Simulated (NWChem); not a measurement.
**One shape, several levels: CF4 (tetrafluoromethane)**

Wanted: a comparison of 3 runs (CAM-B3LYP/aug-cc-pVDZ, M06-2X/aug-cc-pVDZ, wB97X/aug-cc-pVDZ) of CF4 (tetrafluoromethane). 

The results are computed with NWChem 7.3.0.

**Experimental background.**

Reference works give the enthalpy of formation of the gas from the elements as −933.03 kJ/mol under standard conditions [1] and as −933.2 kJ/mol [2]; a compiled value for 0 K is −927.9 kJ/mol [3]. The last is the closest to a calculated reaction energy, but it still contains zero-point motion. That of the molecule amounts to roughly 45 kJ/mol and is offset only in part by that of the elements.

The mean static polarisability, from the dielectric constant, is compiled as 4.270 × 10⁻⁴⁰ C² m² J⁻¹ [5]. A compiled polarisability volume of 38.38 × 10⁻²⁵ cm³ [6] is the same quantity in other units, and the two agree. A dielectric measurement also takes in the vibrational polarisation, which is large for the strongly polar C–F bonds, so a purely electronic polarisability at fixed nuclei lies lower.

The compiled proton affinity is 529.3 kJ/mol [4]. X-ray photoelectron spectroscopy of the free molecule gave a C 1s binding energy of 301.8 ± 0.2 eV, a compiled value from work of 1970 [7].

Two values are less secure. The compiled F 1s binding energy, 695.0 ± 0.2 eV by the same technique [7], is an old one and lies somewhat below later determinations. The first ionisation energy is compiled as 16.0 eV [8], but CF₄⁺ dissociates promptly to CF₃⁺ and F, so this figure is unsuitable for comparison with an adiabatic energy.

Sources

[1] a printed reference work, on standard thermodynamic data of inorganic and organic substances
[2] a printed reference work, on thermochemical and physical properties of inorganic compounds
[3] a printed reference work, on standard thermodynamic properties of substances
[4] a printed reference work, on gas-phase proton affinities of small molecules
[5] a printed reference work, on molecular polarisabilities and hyperpolarisabilities of small molecules
[6] a printed reference work, on physical properties of adsorbate gases and vapors
[7] a printed reference work, on core-level binding energies of small gas molecules
[8] a printed reference work, on ionization and energy loss in detector gases

The runs below aren't set against these values.

## Step 1: The structure to begin with

The species is CF4 (5 atoms), meant as a singlet with charge 0. As SMILES, `FC(F)(F)F`. Geometry: relaxed at PBE0-D4/def2-TZVP.

Bond lengths: F1–C2 1.318 Å, C2–F3 1.318 Å, C2–F4 1.318 Å, C2–F5 1.318 Å. Angles: F1–C2–F3 109.5°, F1–C2–F4 109.5°, F1–C2–F5 109.5°, F3–C2–F4 109.5°, F3–C2–F5 109.5°, F4–C2–F5 109.5°.

## Step 2: Energy and gradient at CAM-B3LYP/aug-cc-pVDZ (run 1)

File run.py:

```python
from ase import Atoms
from ase.calculators.nwchem import NWChem

system = Atoms(['F', 'C', 'F', 'F', 'F'], positions=[
    [-0.850100, 0.025300, 0.989500],
    [0.010000, -0.014700, -0.008300],
    [1.157500, -0.501300, 0.420100],
    [-0.464000, -0.786000, -0.966200],
    [0.196600, 1.203000, -0.476700],
])

calc = NWChem(
    label='job',
    theory='dft',
    memory='2200 mb',
    basis='aug-cc-pVDZ',
    basispar='spherical bse',
    dft={'xc': 'xcamb88 1.00 lyp 0.81 vwn_5 0.19 hfexch 1.00', 'cam': '0.33 cam_alpha 0.19 cam_beta 0.46', 'mult': '1', 'grid': 'fine', 'convergence': 'energy 1e-08', 'direct': None, 'iterations': '100', 'mulliken': None, 'print': 'low'},
)
system.calc = calc

forces = system.get_forces()
print(f"energy = {system.get_potential_energy():.6f} eV")
print("forces (eV/A):")
for s, f in zip(system.symbols, forces):
    print(f"{s:2s} {f[0]:10.5f} {f[1]:10.5f} {f[2]:10.5f}")
```

Started as:

```console
$ export ASE_NWCHEM_COMMAND="nwchem PREFIX.nwi > PREFIX.nwo"
$ python run.py
```

Output:

```text
energy = -11903.491600 eV
forces (eV/A):
F    -0.33537    0.01646    0.38901
C     0.00015   -0.00247   -0.00180
F     0.44675   -0.18887    0.16666
F    -0.18409   -0.29938   -0.37214
F     0.07256    0.47427   -0.18178
```

The calculator wrote job.nwi:

```
title "job"

permanent_dir job

scratch_dir job

start job

geometry units angstrom nocenter noautosym noautoz
  F  -8.5009999999999997e-01 2.5300000000000000e-02 9.8950000000000005e-01
  C  1.0000000000000000e-02 -1.4700000000000000e-02 -8.3000000000000001e-03
  F  1.1575000000000000e+00 -5.0129999999999997e-01 4.2009999999999997e-01
  F  -4.6400000000000002e-01 -7.8600000000000003e-01 -9.6619999999999995e-01
  F  1.9660000000000000e-01 1.2030000000000001e+00 -4.7670000000000001e-01
end

memory 2200 mb

basis spherical bse noprint
   * library aug-cc-pVDZ
end

dft
  xc xcamb88 1.00 lyp 0.81 vwn_5 0.19 hfexch 1.00
  cam 0.33 cam_alpha 0.19 cam_beta 0.46
  mult 1
  grid fine
  convergence energy 1e-08
  direct
  iterations 100
  mulliken
  print low
end

task dft gradient
```

job.nwo, shortened:

```text
[...]
         Total DFT energy =     -437.445251375837
      One electron energy =    -1016.865669116932
           Coulomb energy =      420.367544209581
    Exchange-Corr. energy =      -47.167196618310
 Nuclear repulsion energy =      206.220070149824
[... 21 lines left out ...]
    Atom       Charge   Shell Charges
 -----------   ------   -------------------------------------------------------
[...]
                         DFT ENERGY GRADIENTS
    atom               coordinates                        gradient
                 x          y          z           x          y          z
   1 F      -1.606456   0.047810   1.869884    0.006522  -0.000320  -0.007565
   2 C       0.018897  -0.027779  -0.015685   -0.000003   0.000048   0.000035
   3 F       2.187358  -0.947320   0.793874   -0.008688   0.003673  -0.003241
   4 F      -0.876833  -1.485325  -1.825853    0.003580   0.005822   0.007237
   5 F       0.371520   2.273340  -0.900832   -0.001411  -0.009223   0.003535
 Task  times  cpu:      280.0s     wall:      280.0s
 Total times  cpu:      280.0s     wall:      280.0s
```

Run time: 4.7 min. Hardware: 1 thread of AMD EPYC 7R43 (Zen 3), shared host; peak memory 0.12 GiB.

## Step 3: Energy and forces at M06-2X/aug-cc-pVDZ (run 2)

File cf4.nw:

```
start cf4
title "CF4"
memory total 2200 mb

geometry units angstroms noautosym nocenter noautoz
   F    -0.850100    0.025300    0.989500
   C     0.010000   -0.014700   -0.008300
   F     1.157500   -0.501300    0.420100
   F    -0.464000   -0.786000   -0.966200
   F     0.196600    1.203000   -0.476700
end

basis "ao basis" spherical bse
   * library aug-cc-pVDZ
end

dft
   xc m06-2x
   grid fine
   convergence energy 1e-08
   maxiter 100
   mulliken
   print low
end

task dft gradient
```

Started as:

```console
$ nwchem cf4.nw > cf4.out
```

Output:

```text
[...]
 d= 0,ls=0.0,diis     1   -437.2173395334 -6.43D+02  1.16D-02  1.95D+00     5.8
[...]
 d= 0,ls=0.0,diis     8   -437.4137942789 -2.10D-10  7.01D-08  3.04D-10    34.6
         Total DFT energy =     -437.413794278872
      One electron energy =    -1016.881901848168
           Coulomb energy =      420.397752957881
    Exchange-Corr. energy =      -47.149715538409
 Nuclear repulsion energy =      206.220070149824
[...]
      Total Density - Mulliken Population Analysis
     ---------------------------------------------
    Atom       Charge   Shell Charges
 -----------   ------   -------------------------------------------------------
    1 F    9     9.37   2.01  0.89  1.04  0.13  3.33  1.87  0.08  0.01  0.01
    2 C    6     4.54   2.01  0.67 -0.13 -0.04  1.82 -0.17 -0.02  0.40 -0.01
    3 F    9     9.37   2.01  0.89  1.04  0.13  3.33  1.87  0.08  0.01  0.01
    4 F    9     9.37   2.01  0.89  1.04  0.13  3.33  1.87  0.08  0.01  0.01
    5 F    9     9.37   2.01  0.89  1.04  0.13  3.33  1.87  0.08  0.01  0.01
[...]
                         DFT ENERGY GRADIENTS
    atom               coordinates                        gradient
                 x          y          z           x          y          z
   1 F      -1.606456   0.047810   1.869884    0.004353  -0.000219  -0.005045
   2 C       0.018897  -0.027779  -0.015685   -0.000026   0.000041   0.000020
   3 F       2.187358  -0.947320   0.793874   -0.005783   0.002450  -0.002147
   4 F      -0.876833  -1.485325  -1.825853    0.002386   0.003879   0.004814
   5 F       0.371520   2.273340  -0.900832   -0.000931  -0.006150   0.002358
 Task  times  cpu:       48.0s     wall:       48.0s
 Total times  cpu:       48.0s     wall:       48.0s
```

It took 49 s on 1 thread of AMD EPYC 7R43 (Zen 3), shared host; peak memory 0.12 GiB.

## Step 4: Energy and gradient at wB97X/aug-cc-pVDZ (run 3)

File run.py:

```python
from ase import Atoms
from ase.calculators.nwchem import NWChem

system = Atoms(['F', 'C', 'F', 'F', 'F'], positions=[
    [-0.850100, 0.025300, 0.989500],
    [0.010000, -0.014700, -0.008300],
    [1.157500, -0.501300, 0.420100],
    [-0.464000, -0.786000, -0.966200],
    [0.196600, 1.203000, -0.476700],
])

calc = NWChem(
    label='cf4',
    theory='dft',
    memory='2200 mb',
    basis='aug-cc-pVDZ',
    basispar='spherical bse',
    dft={'xc': 'wb97x', 'mult': '1', 'grid': 'fine', 'convergence': 'energy 1e-08', 'iterations': '100', 'mulliken': None},
)
system.calc = calc

forces = system.get_forces()
e = system.get_potential_energy()
print(f"E = {e:.6f} eV")
print("forces (eV/A):")
for s, f in zip(system.symbols, forces):
    print(f"{s:2s} {f[0]:10.5f} {f[1]:10.5f} {f[2]:10.5f}")
print("dipole (e A):", system.get_dipole_moment().round(4))
```

Started as:

```console
$ export ASE_NWCHEM_COMMAND="nwchem PREFIX.nwi > PREFIX.nwo"
$ python run.py
```

Output:

```text
E = -11903.752788 eV
forces (eV/A):
F    -0.40438    0.01964    0.46917
C     0.00005   -0.00237   -0.00165
F     0.53895   -0.22795    0.20101
F    -0.22214   -0.36129   -0.44912
F     0.08757    0.57202   -0.21947
dipole (e A): [-0.      0.0001  0.0001]
```

The calculator wrote cf4.nwi:

```
title "cf4"

permanent_dir cf4

scratch_dir cf4

start cf4

geometry units angstrom nocenter noautosym noautoz
  F  -8.5009999999999997e-01 2.5300000000000000e-02 9.8950000000000005e-01
  C  1.0000000000000000e-02 -1.4700000000000000e-02 -8.3000000000000001e-03
  F  1.1575000000000000e+00 -5.0129999999999997e-01 4.2009999999999997e-01
  F  -4.6400000000000002e-01 -7.8600000000000003e-01 -9.6619999999999995e-01
  F  1.9660000000000000e-01 1.2030000000000001e+00 -4.7670000000000001e-01
end

memory 2200 mb

basis spherical bse noprint
   * library aug-cc-pVDZ
end

dft
  xc wb97x
  mult 1
  grid fine
  convergence energy 1e-08
  iterations 100
  mulliken
end

task dft gradient
```

cf4.nwo, shortened:

```text
[...]
         Total DFT energy =     -437.454849869942
[...]
  wavefunction    = closed shell
[...]
                         DFT ENERGY GRADIENTS
    atom               coordinates                        gradient
                 x          y          z           x          y          z
   1 F      -1.606456   0.047810   1.869884    0.007864  -0.000382  -0.009124
   2 C       0.018897  -0.027779  -0.015685   -0.000001   0.000046   0.000032
   3 F       2.187358  -0.947320   0.793874   -0.010481   0.004433  -0.003909
   4 F      -0.876833  -1.485325  -1.825853    0.004320   0.007026   0.008734
   5 F       0.371520   2.273340  -0.900832   -0.001703  -0.011124   0.004268
[...]
```

Run time: 3.6 min. Hardware: 1 thread of AMD EPYC 7R43 (Zen 3), shared host; peak memory 0.12 GiB.

## Step 5: Overview of the runs

| run | level | energy (Eh) | largest force (eV/Å) | wall time |
| --- | --- | --- | --- | --- |
| 1 | CAM-B3LYP/aug-cc-pVDZ | -437.445251 | 0.514 | 4.7 min |
| 2 | M06-2X/aug-cc-pVDZ | -437.413794 | 0.343 | 49 s |
| 3 | wB97X/aug-cc-pVDZ | -437.454850 | 0.620 | 3.6 min |

## Step 6: Summary of results

| quantity | value |
| --- | --- |
| run 3: total energy | -437.45485 Eh |
| run 3: dipole moment | 0.00 D |
| run 3: HOMO energy | -15.23 eV |
| run 3: LUMO energy | 2.34 eV |
| run 3: HOMO–LUMO gap | 17.57 eV |
| run 3: largest force on an atom | 0.620 eV/Å |

In words: Totals of different functionals can't be ranked against each other. All runs together took 9.1 min, the longest 4.7 min.
